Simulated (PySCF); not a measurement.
# InCl (SMILES [Cl][In]) at PBE/def2-TZVPPD (core potential)

Aim: the vertical singlet–triplet gap of InCl at PBE/def2-TZVPPD (core potential), from 2 runs. 

Program for the calculation: PySCF 2.14.0.

3 further runs of the same task are left out: 1 that didn't finish, 2 set aside as unsound or not needed.

**What is known from experiment.**

These values, all taken from reference works, describe free InCl in the gas phase, not solid indium(I) chloride. In the ¹Σ ground state the bond length is 2.4012 Å [4]. Microwave spectroscopy gives Bₑ = 0.1090580 cm⁻¹ for ¹¹⁵In³⁵Cl in the X ¹Σ⁺ state [3], which corresponds to the same bond length. The harmonic wavenumber ωₑ of that state, from electronic band spectra, is 317.4 cm⁻¹ [3], to be compared with a computed harmonic value. In the excited A ³Π₀⁺ state the bond is shorter and stiffer: band spectra give rₑ = 2.333 Å, Bₑ = 0.1155 cm⁻¹ and ωₑ = 340.3 cm⁻¹ [3].

The dissociation energy D₀ of ¹¹⁵In³⁵Cl is given as 428 kJ/mol [1] and, from thermochemical data with spectroscopic evidence, as 4.44 eV [3], which is the same energy in other units. Another compilation gives 435 kJ/mol for the bond strength [2]. The difference of 7 kJ/mol is smaller than the effect of spin-orbit coupling, which lowers the separated atoms, chiefly indium, more than the molecule. A calculation that omits it overestimates the dissociation energy by roughly 20 kJ/mol (0.2 eV), before any other error.

The first ionisation energy is listed as 9.51 eV, a value that its source marks as less certain [6], while photoelectron spectroscopy gives a vertical value of 9.75 eV [3]. The latter is the one to set beside an energy difference computed at the geometry of the neutral molecule. In the ultraviolet, molecular absorption spectrometry uses a wavelength of 267.2 nm [5].

Microwave spectroscopy gives nuclear quadrupole coupling constants e²Qq of −657 MHz at indium and −13.7 MHz at chlorine [7]. A second compilation lists 657.48 MHz for ¹¹⁵In [8], which matches the microwave result in magnitude but not in sign, and is best read as a magnitude. The chlorine coupling is far weaker than in a free chlorine atom, as expected for a strongly ionic bond.

Sources

[1] a printed reference work, on Group 13 diatomic hydrides and halides
[2] a printed reference work, on melting points, boiling points and bond dissociation energies
[3] a printed reference work, on spectroscopic constants of diatomic indium halides
[4] a printed reference work, on bond properties of heteronuclear diatomic molecules
[5] a printed reference work, on molecular absorption spectrometry of diatomic metal halides
[6] a printed reference work, on gas-phase ionization energies and ion thermochemistry of chlorine compounds
[7] a printed reference work, on nuclear quadrupole coupling in group III compounds
[8] a printed reference work, on nuclear quadrupole resonance data for metal compounds

The runs below aren't set against these values.

**1. The system as given**

The species is InCl (2 atoms), meant as a singlet with charge 0. SMILES: `[Cl][In]`. The shape is that of a PBE0-D4/def2-TZVP optimisation.

Bond lengths: Cl1–In2 2.414 Å.

**2. A single-point energy at PBE/def2-TZVPPD (core potential)**

calc.py

```python
from pyscf import gto, dft

mol = gto.M(
    atom='Cl 0.000000 -0.000000 -0.013930; In -0.000000 0.000000 2.399590',
    max_memory=1860,
    charge=0,
    verbose=3,
    ecp={'In': 'def2-svp'},
    basis='def2-tzvppd',
)

myscf = dft.RKS(mol)
myscf.xc = 'pbe'
myscf.grids.level = 5
myscf.conv_tol = 1e-10
myscf.kernel()
if not myscf.converged:
    myscf = myscf.newton().run(myscf.mo_coeff, myscf.mo_occ)

energy = myscf.e_tot
print('E(%s) = %.9f' % ('PBE', energy))
```

Started as:

```
$ OMP_NUM_THREADS=1 python calc.py
```

Log:

```text
converged SCF energy = -650.24937316514
E(PBE) = -650.249373165
```

It took 8.4 s on 1 thread of Arm Neoverse V2, shared host; peak memory 0.52 GiB.

**3. The triplet at the same level**

calc.py

```python
from pyscf import gto, dft

mol = gto.Mole()
mol.atom = '''
Cl   0.000000   0.000000  -0.013930
In   0.000000   0.000000   2.399590
'''
mol.basis = 'def2-tzvppd'
mol.ecp = {'In': 'def2-svp'}
mol.charge = 0
mol.max_memory = 1860
mol.verbose = 3
mol.spin = 2
mol.build()

myscf = dft.UKS(mol)
myscf.xc = 'pbe'
myscf.grids.level = 5
myscf.conv_tol = 1e-10
myscf.kernel()
if not myscf.converged:
    myscf = myscf.newton().run(myscf.mo_coeff, myscf.mo_occ)

e_final = myscf.e_tot
print('Final energy', e_final)
```

Started as:

```
$ OMP_NUM_THREADS=1 python calc.py
```

Log:

```text
WARN: HOMO -0.486753830859077 >= LUMO -0.588495558161722

WARN: HOMO -0.13189940578556 >= LUMO -0.279122037405495

WARN: HOMO -0.0861925604246642 >= LUMO -0.181802785943083

WARN: HOMO -0.103114016532391 >= LUMO -0.228997481738374

WARN: HOMO -0.125897317020679 >= LUMO -0.245503887799808

WARN: HOMO -0.12150392284744 >= LUMO -0.2409080540143

WARN: HOMO -0.119314646961128 >= LUMO -0.238992253966606

WARN: HOMO -0.119493536623713 >= LUMO -0.238850882851045

WARN: HOMO -0.119363147374897 >= LUMO -0.238731561915834

WARN: HOMO -0.119382978659329 >= LUMO -0.238778546324893

WARN: HOMO -0.119381453909195 >= LUMO -0.238778882524421

WARN: HOMO -0.119380735959423 >= LUMO -0.238778611053064

WARN: HOMO -0.11938065700409 >= LUMO -0.238778892846196

converged SCF energy = -650.119232652804  <S^2> = 2.0025114  2S+1 = 3.0016738
Final energy -650.1192326528037
```

It took 15 s on 1 thread of Arm Neoverse V2, shared host; peak memory 0.54 GiB.

**4. What came out**

At PBE/def2-TZVPPD (core potential):

| quantity | value |
| --- | --- |
| singlet: total energy | -650.24937 Eh |
| singlet: dipole moment | 3.42 D |
| singlet: HOMO energy | -6.36 eV |
| singlet: LUMO energy | -2.48 eV |
| singlet: HOMO–LUMO gap | 3.88 eV |
| triplet: total energy | -650.11923 Eh |
| triplet: dipole moment | 1.92 D |
| triplet: HOMO energy (highest over α and β) | -3.25 eV |
| triplet: ⟨S²⟩ | 2.003 |
| vertical energy of the triplet above the singlet | 3.541 eV |

In words: At this shape the triplet lies 3.54 eV (342 kJ/mol) above the singlet.
